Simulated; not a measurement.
**Molybdenum hexafluoride (MoF₆): small, medium and large basis sets**

Aim: see how fast density functionals converge with the basis set for molybdenum hexafluoride (MoF₆).

Program: an electronic-structure code, Gaussian basis. Level of theory: one geometry, several basis sets. These are calculated values, not measurements.

Plan: PBE0-D4/def2-SVP; ωB97M-V/def2-SVP; PBE0-D4/def2-QZVPP; ωB97M-V/def2-QZVPP; the functionals' def2-TZVPP values are taken from earlier runs.

**1. The geometry**

All runs share one geometry, relaxed beforehand with PBE0-D4 in a triple-zeta def2 set. Mo takes the def2 core potential; no spin-orbit term is included.

SMILES `[F][Mo]([F])([F])([F])([F])[F]`, 7 atoms, charge 0, spin multiplicity 1.

Atoms are counted from 1 here; the program's logs count them from 0.

Bond lengths: F1–Mo2 1.817 Å, Mo2–F3 1.817 Å, Mo2–F4 1.817 Å, Mo2–F5 1.817 Å, Mo2–F6 1.817 Å, Mo2–F7 1.817 Å. Angles: F1–Mo2–F3 90.0°, F1–Mo2–F4 90.0°, F1–Mo2–F5 180.0°, F1–Mo2–F6 90.0°, F1–Mo2–F7 90.0°, F3–Mo2–F4 90.0°, F3–Mo2–F5 90.0°, F3–Mo2–F6 90.0°, F3–Mo2–F7 180.0°, F4–Mo2–F5 90.0°, F4–Mo2–F6 180.0°, F4–Mo2–F7 90.0°, F5–Mo2–F6 90.0°, F5–Mo2–F7 90.0°, F6–Mo2–F7 90.0°.

**2. PBE0-D4 in def2-SVP**

in.yaml

```yaml
crystal:
  periodic: [false, false, false]
  atoms:
    - {symbol: F, position_ang: [0.153300, -1.609864, 0.828110]}
    - {symbol: Mo, position_ang: [0.000017, 0.000001, -0.000006]}
    - {symbol: F, position_ang: [-1.369656, 0.440257, 1.109548]}
    - {symbol: F, position_ang: [-1.183884, -0.717816, -1.176468]}
    - {symbol: F, position_ang: [-0.153242, 1.609867, -0.828121]}
    - {symbol: F, position_ang: [1.183809, 0.717974, 1.176459]}
    - {symbol: F, position_ang: [1.369656, -0.440429, -1.109521]}
basis:
  gaussian: {orbitals: def2-SVP}
hamiltonian: {xc: pbe0, dispersion: d4}
output: {orbitals: {seedname: orbitals}}
```

The run is started by

```bash
$ dft run in.yaml --threads 2 --pin off --events-out ev --progress --plain --max-ram 32768MiB --backend cpu
```

The runs that follow: ωB97M-V in def2-SVP; PBE0-D4 in def2-QZVPP; ωB97M-V in def2-QZVPP.

Before running them: what should the planned runs give, taken together? Wanted: PBE0-D4: double and triple zeta above quadruple; ωB97M-V: double and triple zeta above quadruple.

**Answer**, as computed:

| quantity | value |
| --- | --- |
| PBE0-D4: double and triple zeta above quadruple | 22.02, 0.98 eV |
| ωB97M-V: double and triple zeta above quadruple | 22.41, 0.94 eV |

**Reading.** For PBE0-D4 the step from double to triple zeta gains 21.04 eV and the next only 0.98 eV. Total energies overstate the basis error of differences, where much of it tends to cancel.

**Sources of the measured values.**

Molybdenum hexafluoride, MoF₆: measured properties of the free molecule

All values are compiled ones from reference works and refer to the octahedral molecule in the gas. Electron diffraction gives an Mo–F bond length of 1.820 Å [4]. Vibrational spectroscopy places the totally symmetric stretch ν₁ (A1g) at 741 cm⁻¹ and the bend ν₄ (F1u, also written T1u) at 262 cm⁻¹, both as observed fundamentals [5]. Compared with a static calculation, vibrational averaging makes the diffraction distance longer than the equilibrium one by a few thousandths of an ångström, and anharmonicity puts the ν₁ fundamental a few cm⁻¹ below its harmonic value.

The standard enthalpy of formation of the gas from the elements is −1557.66 kJ/mol [1]. The value of −372.29 kcal/mol at 298.15 K [2] is the same figure in other units, so the two count as one result. The standard entropy of the gas is 350.52 J/(mol K) [1]. Both quantities refer to the ideal gas, although the substance is a liquid at room temperature and ordinary pressure. A computed entropy has to include the rotational symmetry number of 24, without which it comes out about 26 J/(mol K) too high.

Photoelectron spectroscopy shows four bands assigned to ionisation from F 2p π levels, at 15.07, 15.55, 15.80 and 17.62 eV, and two assigned to F 2p σ levels, at 18.53 and 19.09 eV [3]. These are vertical band positions, so the first is the one to set beside a computed lowest vertical ionisation energy, not an adiabatic one.

The electronic spectrum has six charge-transfer bands, in which an electron passes from fluorine 2p levels to the empty t2g π* level, mainly molybdenum 4d in character. Those from 2p π levels have maxima at 5.9, 6.54, 7.12 and 8.62 eV, and those from 2p σ levels at 9.22 and 10.04 eV [3]. For the fourth band, the wavenumber given converts to 8.60 eV, a difference too small to affect the assignment. These maxima are excitation energies of the neutral molecule and are not to be equated with differences between orbital energies.

Two of the vibrational fundamentals are doubtful. The stretch ν₂ (Eg) is given as 643 cm⁻¹ and the bend ν₅ (F2g, also written T2g) as 312 cm⁻¹ [5]. Both are older values, and later work puts them higher, at about 652 and 318 cm⁻¹, which are the better figures for comparison.

Sources

[1] a printed reference work, on thermodynamic data of molybdenum compounds
[2] a printed reference work, on standard thermochemical properties of inorganic compounds
[3] a printed reference work, on electronic spectra of transition-metal halide and oxide molecules
[4] a printed reference work, on gas-phase molecular structures of inorganic compounds
[5] a printed reference work, on vibrational frequencies and force fields of metal hexafluorides

Wall time of the runs with 7 atoms in the input: PBE0-D4/def2-SVP single point, 2.2 s on 2 threads; PBE0-D4/def2-TZVPP single point, 4.6 s on 2 threads; wB97M-V/def2-SVP single point, 7.5 s on 2 threads; wB97M-V/def2-QZVPP single point, 12 s on one NVIDIA H100 GPU, with 2 threads; PBE0-D4/def2-QZVPP single point, 13 s on one NVIDIA H100 GPU, with 2 threads; wB97M-V/def2-TZVPP single point, 16 s on 2 threads. They ran on 2 threads of AMD EPYC 7R13, plus one NVIDIA H100 GPU for 2 of the runs. Each time covers all that its run computed. The hosts and some GPUs were shared, so the times are rough. The program was a development build.
